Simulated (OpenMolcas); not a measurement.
# S2O (Disulfur monoxide), step by step

Aim: the energy (UHF/STO-3G), then a single-point energy (CASSCF(2,2)/STO-3G), then a single-point energy (CASPT2(2,2)/STO-3G), then the energy (SC-NEVPT2(2,2)/STO-3G), then a single-point energy (MRCI(2,2)/STO-3G) of S2O (Disulfur monoxide). 

Program for the calculation: OpenMolcas 26.06.

1 further run of the same task is left out (for a known fault of the program).

**Experimental background.**

The species is the bent gas-phase molecule with the atom order S–S–O; all the values are compiled ones from reference works. Its geometry comes from infrared and microwave spectroscopy and is given under several definitions of structure, which treat zero-point vibration differently and so need not coincide. The S–O distance is 1.45621 ± 0.00013 Å as the equilibrium value r_e, 1.4554 ± 0.0003 Å in the mass-dependent structure r_m^ρ, 1.4586 ± 0.0019 Å in the substitution structure r_s and 1.457 ± 0.015 Å in the effective structure r_0 [4]. These span about 0.003 Å, and the gap of 0.0008 Å between r_e and r_m^ρ exceeds their combined uncertainties. For comparison with a computed energy minimum, r_e is the appropriate S–O distance, since the other three are not defined at the minimum. The S–S distance is 1.8840 ± 0.0002 Å (r_m^ρ), 1.8852 ± 0.0022 Å (r_s) and 1.887 ± 0.012 Å (r_0) [4], three values that agree within their uncertainties. Of these, r_m^ρ is designed to approximate the equilibrium distance most closely, but the S–O results show that it can depart from r_e by more than its quoted error. The S–S–O angle depends little on the definition: it is 117.876 ± 0.004° at equilibrium, 117.89 ± 0.01° for r_m^ρ, 117.91 ± 0.17° for r_s and 118.01 ± 0.43° for r_0 [4], while another compilation gives an r_0 angle of 118° [3].

The rotational constants from rotational spectroscopy, in the A-reduction, are A = 41915.44 MHz, B = 5059.1 MHz and C = 4507.16 MHz [6]. A second compilation lists A₀ = 1.398 cm⁻¹, B₀ = 0.169 cm⁻¹ and C₀ = 0.150 cm⁻¹ for the ground vibrational level [3], and the two sets agree after conversion of units, to the digits given. With B and C close together and A much larger, the molecule is a near-prolate asymmetric top. The total electric dipole moment is 1.47 D [5]. The first ionisation energy of the SSO isomer is 10.584 ± 0.005 eV [2]. The enthalpy of formation of the ideal gas from the elements at 0 K is −12.75 ± 0.25 kcal/mol [1]. This enthalpy includes the molecule's zero-point energy, roughly 3 kcal/mol, which has to be added to a static electronic energy, with the corresponding terms for the elements, before the two are compared.

Sources

[1] a printed reference work, on enthalpies of formation of small gas molecules
[2] a printed reference work, on ionisation energies of gas-phase atoms and small molecules
[3] a printed reference work, on rotational constants and geometry of small molecules
[4] a printed reference work, on Structures of small inorganic molecules from spectroscopy
[5] a printed reference work, on electric dipole moments of small molecules
[6] a printed reference work, on rotational and centrifugal distortion constants of asymmetric rotors

The runs below aren't set against these values.

### 1 The structure to begin with

The species is S2O (3 atoms), meant as a singlet with charge 0. SMILES: `O=S=S`. Geometry: relaxed at PBE0-D4/def2-TZVP.

Bond lengths: O1–S2 1.453 Å, S2–S3 1.880 Å. Angles: O1–S2–S3 117.8°.

### 2 The energy at UHF/STO-3G (run 1)

Input file step1.input:

```
* OS2 Hartree-Fock
>>> EXPORT MOLCAS_PRINT=2

&GATEWAY
 BASLIB=$CurrDir
 COORD
 3
 angstrom
 O        0.451630       1.204020       0.493170
 S        0.529120      -0.205510       0.148940
 S       -0.980740      -0.998510      -0.642110
 BASIS=STO-3G
 GROUP=NoSym

&SEWARD

&SCF
 UHF
 SCRAMBLE=0.25
 PRORBITALS=1 1
```

The basis set STO-3G is read from a file made from the Basis Set Exchange's data (not shown).

Started as:

```sh
$ export MOLCAS_MEM=1860
$ pymolcas step1.input > step1.log
```

Log, shortened:

```text
--- Start Module: gateway ---
[...]
--- Stop Module: gateway /rc=_RC_ALL_IS_WELL_ ---
--- Start Module: seward ---
[...]
      Basis functions           23
--- Stop Module: seward /rc=_RC_ALL_IS_WELL_ ---
--- Start Module: scf ---
[...]
       Convergence after  35 Iterations
[...]
::    Total SCF energy                               -860.0801230591
[...]
      Total spin, S                                     0.5791864312
[...]
      Total electronic charge=   40.000000
      Total            charge=   -0.000000
[...]
      Dipole Moment (debye):
      Origin of the operator (angstrom)=   -0.0903   -0.2406   -0.0986
                   X= -1.0010E-01               Y= -5.3594E-01               Z= -1.8071E-01           Total=  5.7438E-01
      Quadrupole Moment (debye*angstrom):
[...]
--- Stop Module: scf /rc=_RC_ALL_IS_WELL_ ---
[...]
```

Run time: 2.5 s. Hardware: 1 thread of Arm Neoverse V1, shared host; peak memory 0.37 GiB.

### 3 The energy at CASSCF(2,2)/STO-3G (run 2)

Input file step2.inp:

```
&gateway
 baslib
 $CurrDir
 coord
 3
 angstrom
 O        0.451630       1.204020       0.493170
 S        0.529120      -0.205510       0.148940
 S       -0.980740      -0.998510      -0.642110
 basis
 STO-3G
 group
 NoSym

&seward

&rasscf
 fileorb
 $CurrDir/step1.UnaOrb
 spin
 1
 nactel
 2 0 0
 inactive
 19
 ras2
 2
 orblisting
 Nothing
```

The basis set STO-3G is read from a file made from the Basis Set Exchange's data (not shown).

Started as:

```sh
$ export MOLCAS_MEM=1860
$ pymolcas step2.inp > step2.log
```

Log, shortened:

```text
--- Start Module: gateway ---
[...]
--- Stop Module: gateway /rc=_RC_ALL_IS_WELL_ ---
--- Start Module: seward ---
[...]
      Basis functions           23
--- Stop Module: seward /rc=_RC_ALL_IS_WELL_ ---
--- Start Module: rasscf ---
[...]
      Number of active orbitals                  2
[...]
      Spin quantum number                      0.0
[...]
      Active orbitals                            2
[...]
      Number of CSFs                             3
[...]
      Number of root(s) required                 1
[...]
      Convergence after 23 iterations
[...]
      printout of CI-coefficients larger than  0.05 for root  1
      energy=    -860.092672
      conf/sym  11     Coeff  Weight
             1  20  -0.88221 0.77830
             3  02   0.47085 0.22170
      Natural orbitals and occupation numbers for root  1
      sym 1:   1.556606   0.443394
      ************************************************************************************************************************
      *                                                    Final results                                                     *
[...]
::    RASSCF root number  1 Total energy:   -860.09267183
[...]
      Total electronic charge=   40.000000
      Total            charge=   -0.000000
[...]
      Dipole Moment (debye):
      Origin of the operator (angstrom)=   -0.0903   -0.2406   -0.0986
                   X=  1.1628E-01               Y= -5.2133E-01               Z= -9.3643E-02           Total=  5.4229E-01
      Quadrupole Moment (debye*angstrom):
[...]
--- Stop Module: rasscf /rc=_RC_ALL_IS_WELL_ ---
[...]
```

Run time: 2.1 s. Hardware: 1 thread of Arm Neoverse V1, shared host; peak memory 0.37 GiB.

### 4 A single-point energy at CASPT2(2,2)/STO-3G (run 3)

Input file step3.input:

```
* OS2 CASPT2

&GATEWAY
 BASLIB
 $CurrDir
 COORD
 3
 angstrom
 O        0.451630       1.204020       0.493170
 S        0.529120      -0.205510       0.148940
 S       -0.980740      -0.998510      -0.642110
 BASIS
 STO-3G
 GROUP
 NoSym

&SEWARD

&RASSCF
 FILEORB
 $CurrDir/step2.RasOrb
 SPIN
 1
 NACTEL
 2 0 0
 INACTIVE
 19
 RAS2
 2
 ORBLISTING
 Nothing

&CASPT2
 IMAGINARY
 0.1
 FROZEN
 11
```

The basis set STO-3G is read from a file made from the Basis Set Exchange's data (not shown).

Started as:

```sh
$ export MOLCAS_MEM=1860
$ pymolcas step3.input > step3.log
```

Log, shortened:

```text
--- Start Module: gateway ---
[...]
--- Stop Module: gateway /rc=_RC_ALL_IS_WELL_ ---
[...]
      Basis functions           23
[...]
--- Start Module: rasscf ---
[...]
      Number of active orbitals                  2
[...]
      Spin quantum number                      0.0
[...]
      Active orbitals                            2
[...]
      Number of CSFs                             3
[...]
      Number of root(s) required                 1
[...]
      Convergence after  4 iterations
[...]
      printout of CI-coefficients larger than  0.05 for root  1
      energy=    -860.092672
      conf/sym  11     Coeff  Weight
             1  20  -0.88220 0.77828
             3  02   0.47087 0.22172
      Natural orbitals and occupation numbers for root  1
      sym 1:   1.556563   0.443437
      ************************************************************************************************************************
      *                                                    Final results                                                     *
[...]
::    RASSCF root number  1 Total energy:   -860.09267184
[...]
      Total electronic charge=   40.000000
      Total            charge=   -0.000000
[...]
      Dipole Moment (debye):
      Origin of the operator (angstrom)=   -0.0903   -0.2406   -0.0986
                   X=  1.1661E-01               Y= -5.2096E-01               Z= -9.3413E-02           Total=  5.4197E-01
      Quadrupole Moment (debye*angstrom):
[...]
--- Stop Module: rasscf /rc=_RC_ALL_IS_WELL_ ---
--- Start Module: caspt2 ---
[...]
 ###    WARNING: User changed nr of frozen orbitals.                         ###
 ###############################################################################
[...]
      E2 (Variational):          -0.0692472168
      Total energy:            -860.1619190540
[...]
      Reference weight:           0.95796
[...]
::    CASPT2 Root  1     Total energy:   -860.16191905
[...]
--- Stop Module: caspt2 /rc=_RC_ALL_IS_WELL_ ---
[...]
```

Run time: 1.8 s. Hardware: 1 thread of Arm Neoverse V1, shared host; peak memory 0.37 GiB.

### 5 The energy at SC-NEVPT2(2,2)/STO-3G (run 4)

Input file step4.inp:

```
>>> EXPORT MOLCAS_PRINT=2

&gateway
 baslib
 $CurrDir
 coord
 3
 angstrom
 O        0.451630       1.204020       0.493170
 S        0.529120      -0.205510       0.148940
 S       -0.980740      -0.998510      -0.642110
 basis
 STO-3G
 group
 NoSym

&seward

&rasscf
 fileorb
 $CurrDir/step2.RasOrb
 spin
 1
 nactel
 2 0 0
 inactive
 19
 ras2
 2
 orblisting
 Nothing

&caspt2
 sc-nevpt2
 frozen
 11
```

The basis set STO-3G is read from a file made from the Basis Set Exchange's data (not shown).

Started as:

```sh
$ export MOLCAS_MEM=1860
$ pymolcas step4.inp > step4.log
```

Log, shortened:

```text
--- Start Module: gateway ---
[...]
--- Stop Module: gateway /rc=_RC_ALL_IS_WELL_ ---
[...]
      Basis functions           23
[...]
--- Start Module: rasscf ---
[...]
      Number of active orbitals                  2
[...]
      Spin quantum number                      0.0
[...]
      Active orbitals                            2
[...]
      Number of CSFs                             3
[...]
      Number of root(s) required                 1
[...]
      Convergence after  4 iterations
[...]
      printout of CI-coefficients larger than  0.05 for root  1
      energy=    -860.092672
      conf/sym  11     Coeff  Weight
             1  20  -0.88220 0.77828
             3  02   0.47087 0.22172
      Natural orbitals and occupation numbers for root  1
      sym 1:   1.556563   0.443437
      ************************************************************************************************************************
      *                                                    Final results                                                     *
[...]
::    RASSCF root number  1 Total energy:   -860.09267184
[...]
      Total electronic charge=   40.000000
      Total            charge=   -0.000000
[...]
      Dipole Moment (debye):
      Origin of the operator (angstrom)=   -0.0903   -0.2406   -0.0986
                   X=  1.1661E-01               Y= -5.2096E-01               Z= -9.3413E-02           Total=  5.4197E-01
      Quadrupole Moment (debye*angstrom):
[...]
--- Stop Module: rasscf /rc=_RC_ALL_IS_WELL_ ---
--- Start Module: caspt2 ---
[...]
 ###    WARNING: User changed nr of frozen orbitals.                         ###
 ###############################################################################
[...]
      E2 (Variational):          -0.0641518580
[...]
      E2 (Variational):          -0.0640108358
      Total energy:            -860.1566826731
[...]
      Reference weight:           0.96514
[...]
::    SC-NEVPT2 Root  1     Total energy:   -860.15668267
[...]
--- Stop Module: caspt2 /rc=_RC_ALL_IS_WELL_ ---
[...]
```

Run time: 1.8 s. Hardware: 1 thread of Arm Neoverse V1, shared host; peak memory 0.37 GiB.

### 6 The energy at MRCI(2,2)/STO-3G (run 5)

Input file step5.input:

```
* OS2 MRCI

&gateway
  baslib=$CurrDir
  coord
  3
  angstrom
  O        0.451630       1.204020       0.493170
  S        0.529120      -0.205510       0.148940
  S       -0.980740      -0.998510      -0.642110
  basis=STO-3G
  group=NoSym

&seward

&rasscf
  fileorb=$CurrDir/step2.RasOrb
  spin=1
  nactel=2 0 0
  inactive=19
  ras2=2
  orblisting=Nothing

&motra
  lumorb
  frozen=11

&guga
  electrons=18
  spin=1
  inactive=8
  active=2
  ciall=1

&mrci
  sdci
```

The basis set STO-3G is read from a file made from the Basis Set Exchange's data (not shown).

Started as:

```sh
$ export MOLCAS_MEM=1860
$ pymolcas step5.input > step5.log
```

Log, shortened:

```text
--- Start Module: gateway ---
[...]
--- Stop Module: gateway /rc=_RC_ALL_IS_WELL_ ---
[...]
      Basis functions           23
[...]
      Number of active orbitals                  2
[...]
      Spin quantum number                      0.0
[...]
      Active orbitals                            2
[...]
      Number of CSFs                             3
[...]
      Number of root(s) required                 1
[...]
      Convergence after  4 iterations
[...]
      printout of CI-coefficients larger than  0.05 for root  1
      energy=    -860.092672
      conf/sym  11     Coeff  Weight
             1  20  -0.88220 0.77828
             3  02   0.47087 0.22172
      Natural orbitals and occupation numbers for root  1
      sym 1:   1.556563   0.443437
      ************************************************************************************************************************
      *                                                    Final results                                                     *
[...]
::    RASSCF root number  1 Total energy:   -860.09267184
[...]
      Dipole Moment (debye):
      Origin of the operator (angstrom)=   -0.0903   -0.2406   -0.0986
                   X=  1.1661E-01               Y= -5.2096E-01               Z= -9.3413E-02           Total=  5.4197E-01
      Quadrupole Moment (debye*angstrom):
[...]
      *** WARNING: Default frozen orbitals is overwritten by user input.
      *** Default values:  11
[...]
--- Start Module: guga ---
[...]
--- Stop Module: guga /rc=_RC_ALL_IS_WELL_ ---
--- Start Module: mrci ---
[...]
       (But an ACPF correction will be computed)
       USE THE DEFAULT ACPF G-VALUE GFAC=  0.11111111111111110
[...]
                      CI ENERGY:  -860.18066254
[...]
                ACPF CORRECTION:    -0.00718875
[...]
      Total electronic charge=   40.000000
      Total            charge=   -0.000000
[...]
     ACPF CORRECTION:     -0.00718875
[...]
  CI State   1     Total energy:   -860.18066254     QDav:     -0.00817079     QACPF:     -0.00718875
[...]
--- Stop Module: mrci /rc=_RC_ALL_IS_WELL_ ---
[...]
```

Wall time 2 s (1 thread of Arm Neoverse V1, shared host); peak memory 0.37 GiB.

### 7 Summary of results

| quantity | value |
| --- | --- |
| run 1, UHF/STO-3G: total energy | -860.08012 Eh |
| run 1, UHF/STO-3G: dipole moment | 0.57 D |
| run 1, UHF/STO-3G: HOMO energy | -6.84 eV |
| run 1, UHF/STO-3G: LUMO energy | 5.43 eV |
| run 1, UHF/STO-3G: HOMO–LUMO gap | 12.27 eV |
| run 1, UHF/STO-3G: ⟨S²⟩ | 0.915 |
| run 2, CASSCF(2,2)/STO-3G: total energy | -860.09267 Eh |
| run 2, CASSCF(2,2)/STO-3G: dipole moment (CASSCF density) | 0.54 D |
| run 3, CASPT2(2,2)/STO-3G: total energy | -860.16192 Eh |
| run 3, CASPT2(2,2)/STO-3G: dipole moment (CASSCF density) | 0.54 D |
| run 4, SC-NEVPT2(2,2)/STO-3G: total energy | -860.15668 Eh |
| run 4, SC-NEVPT2(2,2)/STO-3G: dipole moment (CASSCF density) | 0.54 D |
| run 5, MRCI(2,2)/STO-3G: total energy | -860.18066 Eh |
| run 5, MRCI(2,2)/STO-3G: dipole moment (CASSCF density) | 0.54 D |

**Reading.** ⟨S²⟩ (run 1, UHF/STO-3G) is 0.91 where a pure singlet has 0.00: the reference is spin-contaminated. Mulliken charges (run 2, CASSCF(2,2)/STO-3G) run from -0.30 on O1 to +0.34 on S2; they depend strongly on the basis. Mulliken charges (run 3, CASPT2(2,2)/STO-3G) of the CASSCF density run from -0.30 on O1 to +0.34 on S2; they depend strongly on the basis. Mulliken charges (run 4, SC-NEVPT2(2,2)/STO-3G) of the CASSCF density run from -0.30 on O1 to +0.34 on S2; they depend strongly on the basis.
